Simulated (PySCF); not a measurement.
# CH3Br (bromomethane): levels of theory compared

Wanted: a comparison of 4 runs (HF/STO-3G, HF/3-21G, B3LYP/6-31G*, SCS-MP2/cc-pVTZ) of CH3Br (bromomethane). Input form: a Python script.

Program for the calculation: PySCF 2.14.0.

2 further runs of the same task are left out: 2 set aside as unsound or not needed.

**What is known from experiment.**

Bromomethane is a symmetric top of C₃ᵥ symmetry, in which a polar single bond along the threefold axis joins a methyl group to bromine. The values below are compiled ones from reference works, and serve as a guide rather than as a fine test of a calculation.

The length of the C–Br bond is given as 1.939 Å from spectroscopy [6], as 1.936 Å in an older literature value [7] and as 193 pm [5]. The rotational constant B, perpendicular to the axis, is 9568.19 MHz [12]; the ground-state B₀ of 0.319160 cm⁻¹ [1] is the same result in other units. Its size fits the isotopologue with ⁷⁹Br, whose mass is the one to use in a comparison.

The polarity of the bond shows in the gas-phase dipole moment, listed as 1.82 D [2], 1.822 D [3] and 1.81 D [4]. The mean polarisability is 5.51 × 10⁻²⁴ cm³, an older value [17].

Infrared spectroscopy of the gas gives all six fundamentals. The C–Br stretch ν₃ lies at 611 cm⁻¹, the methyl rock ν₆ at 953.8 cm⁻¹, and the symmetric and degenerate methyl deformations ν₂ and ν₅ at 1305.1 and 1443.1 cm⁻¹ [1]. The symmetric and degenerate C–H stretches, ν₁ and ν₄, are at 2972 and 3056.3 cm⁻¹ [1]. These are observed, anharmonic frequencies: harmonic ones would be higher, by roughly 4 % for the C–H stretches and by only 1 or 2 % for the C–Br stretch.

Breaking the C–Br bond to give CH₃ and Br takes 294 kJ/mol [5]. A static well depth computed without spin-orbit coupling should be larger, for two reasons. The molecule loses roughly 17 kJ/mol of zero-point energy on dissociation, and spin-orbit coupling lowers the free bromine atom by roughly 15 kJ/mol.

The standard enthalpy of formation of the gas is −35.5 kJ/mol in one reference work [10] and −35.4 kJ/mol in another [11]. An older compilation has −8.4 kcal/mol at 298 K, or about −35 kJ/mol, and −4.72 kcal/mol at 0 K [9]. The two temperatures thus differ by 3.7 kcal/mol, and a computed value has to be matched to the right one. By convention the standard state of bromine at 298 K is the liquid, not gaseous Br₂.

The lone pairs on bromine govern the remaining energies. The first ionisation potential is 10.54 eV, a literature value quoted in a reference work [16], and the proton affinity is 664.2 kJ/mol [8]. In the ultraviolet, the A–X absorption is a continuum with its maximum at 49000 cm⁻¹ [1]; this is the top of a broad band, not an adiabatic excitation energy.

Methyl proton shifts of 2.69 ppm [13], 2.7 ppm [14] and, relative to tetramethylsilane, 2.68 ppm [15] are also tabulated. They are probably solution values, and so are doubtful as data for the free molecule.

Sources

[1] a printed reference work, on electronic states and constants of methyl halide molecules
[2] a printed reference work, on dipole moments of bonds and organic groups
[3] a printed reference work, on permittivity and dipole moments of gases
[4] a printed reference work, on selected electric dipole moments of small molecules
[5] a printed reference work, on naming, properties and preparation of alkyl halides
[6] a printed reference work, on bond lengths and angles of small carbon compounds
[7] a printed reference work, on hydrolysis kinetics and structure of acyl halides
[8] a printed reference work, on gas-phase proton affinities of small molecules
[9] a printed reference work, on thermochemical properties of small carbon compounds
[10] a printed reference work, on standard thermodynamic properties of carbon compounds
[11] a printed reference work, on standard thermodynamic properties of chemical substances
[12] a printed reference work, on rotational energy levels of symmetric rotor molecules
[13] a printed reference work, on organic acidities, proton shifts and infrared bands
[14] a printed reference work, on proton NMR shifts, units and azeotrope tables
[15] a printed reference work, on proton NMR chemical shifts and substituent effects
[16] a printed reference work, on ion-molecule reactions of neopentane with additives
[17] a printed reference work, on dielectric and polar properties of organic molecules

The runs below aren't set against these values.

**1. The system as given**

CH3Br: 5 atoms, total charge 0, spin state singlet. As SMILES, `CBr`. The coordinates come from a PBE0-D4/def2-TZVP relaxation.

Bond lengths: C1–Br2 1.933 Å, C1–H3 1.086 Å, C1–H4 1.086 Å, C1–H5 1.086 Å. Angles: Br2–C1–H3 108.0°, Br2–C1–H4 108.0°, Br2–C1–H5 108.0°, H3–C1–H4 110.9°, H3–C1–H5 110.9°, H4–C1–H5 110.9°.

**2. The energy at HF/STO-3G (run 1)**

File input.py:

```python
# CBr
from pyscf import gto, scf

mol = gto.Mole()
mol.atom = [
    ('C', (-0.106300, 0.123600, 0.088400)),
    ('Br', (1.001100, -1.164400, -0.833200)),
    ('H', (0.516500, 0.973700, 0.351300)),
    ('H', (-0.506300, -0.354100, 0.978000)),
    ('H', (-0.905000, 0.421200, -0.584500)),
]
mol.verbose = 3
mol.charge = 0
mol.spin = 0
mol.max_memory = 1860
mol.basis = 'sto-3g'
mol.build()

mf = scf.RHF(mol)
mf.conv_tol = 1e-10
mf.kernel()
if not mf.converged:
    mf = mf.newton().run(mf.mo_coeff, mf.mo_occ)

etot = mf.e_tot
print('E = %.10f Eh' % etot)
```

The run is started by

```console
$ OMP_NUM_THREADS=1 python input.py
```

The log of the run:

```text
converged SCF energy = -2583.81283054866
E = -2583.8128305487 Eh
```

It took 0.72 s on 1 thread of Arm Neoverse V1, shared host; peak memory 0.1 GiB.

**3. The energy at HF/3-21G (run 2)**

File run.py:

```python
from pyscf import gto

mol = gto.Mole()
mol.atom = '''
C       -0.106300       0.123600       0.088400
Br       1.001100      -1.164400      -0.833200
H        0.516500       0.973700       0.351300
H       -0.506300      -0.354100       0.978000
H       -0.905000       0.421200      -0.584500
'''
mol.charge = 0
mol.max_memory = 1860
mol.verbose = 3
mol.basis = '3-21g'
mol.build()

calc0 = mol.RHF()
calc0.conv_tol = 1e-10
calc0.kernel()
if not calc0.converged:
    calc0 = calc0.newton().run(calc0.mo_coeff, calc0.mo_occ)

energy = calc0.e_tot
print('Final energy', energy)
```

The run is started by

```console
$ OMP_NUM_THREADS=1 python run.py
```

The log of the run:

```text
converged SCF energy = -2599.44219223149
Final energy -2599.4421922314878
```

It took 0.87 s on 1 thread of Arm Neoverse V1, shared host; peak memory 0.12 GiB.

Run 3 isn't shown in full; the table further down has it.

**4. A single-point energy at SCS-MP2/cc-pVTZ (run 4)**

File input.py:

```python
from pyscf import gto, scf, mp

mol = gto.M(
    atom=[
    ('C', (-0.106300, 0.123600, 0.088400)),
    ('Br', (1.001100, -1.164400, -0.833200)),
    ('H', (0.516500, 0.973700, 0.351300)),
    ('H', (-0.506300, -0.354100, 0.978000)),
    ('H', (-0.905000, 0.421200, -0.584500)),
],
    max_memory=1860,
    charge=0,
    basis='cc-pvtz',
    verbose=3,
)

calc0 = scf.RHF(mol)
calc0.conv_tol = 1e-10
calc0.kernel()
if not calc0.converged:
    calc0 = calc0.newton().run(calc0.mo_coeff, calc0.mo_occ)

pt = mp.MP2(calc0, frozen=10).run()
energy = calc0.e_tot + 1.2 * pt.e_corr_os + pt.e_corr_ss / 3
print('E = %.10f Eh' % energy)
```

The run is started by

```console
$ OMP_NUM_THREADS=1 python input.py
```

The log of the run:

```text
converged SCF energy = -2612.09218937708
E(RMP2) = -2612.50118736627  E_corr = -0.408997989199152
E(SCS-RMP2) = -2612.49322105268  E_corr = -0.401031675605109
E = -2612.4932210527 Eh
```

Run time: 5.1 s. Hardware: 1 thread of Arm Neoverse V1, shared host; peak memory 0.35 GiB.

**5. All runs side by side**

```tsv
run	level	integration grid	frozen core orbitals	energy (Eh)	dipole moment (D) of the reference	HOMO energy (eV)	LUMO energy (eV)	wall time
1	HF/STO-3G	–	–	-2583.812831	1.68	-8.35	9.84	0.72 s
2	HF/3-21G	–	–	-2599.442192	1.99	-10.61	4.78	0.87 s
3	B3LYP/6-31G* (spherical functions)	5	–	-2613.785910	2.01	-7.56	0.08	6.3 s
4	SCS-MP2/cc-pVTZ	–	10	-2612.493221	2.13	-10.91	3.24	5.1 s
```

**6. Results**

| quantity | value |
| --- | --- |
| run 4: total energy | -2612.49322 Eh |
| run 4: dipole moment (Hartree–Fock density) | 2.13 D |
| run 4: HOMO energy (Hartree–Fock orbitals) | -10.91 eV |
| run 4: LUMO energy (Hartree–Fock orbitals) | 3.24 eV |
| run 4: HOMO–LUMO gap (Hartree–Fock orbitals) | 14.15 eV |
| run 4: correlation energy (10 core orbitals frozen) | -401.0 mEh |

What this shows: Over runs 1, 2, 3 the dipole moment (its size) runs from 1.68 D (HF/STO-3G) to 2.01 D (B3LYP/6-31G*). The two ends differ in method and basis. Over runs 1, 2, 3 the HOMO–LUMO gap runs from 7.64 eV (B3LYP/6-31G*) to 18.19 eV (HF/STO-3G). In run 1 the basis is minimal, so the values are rough. All runs together took 13 s, the longest 6.3 s.
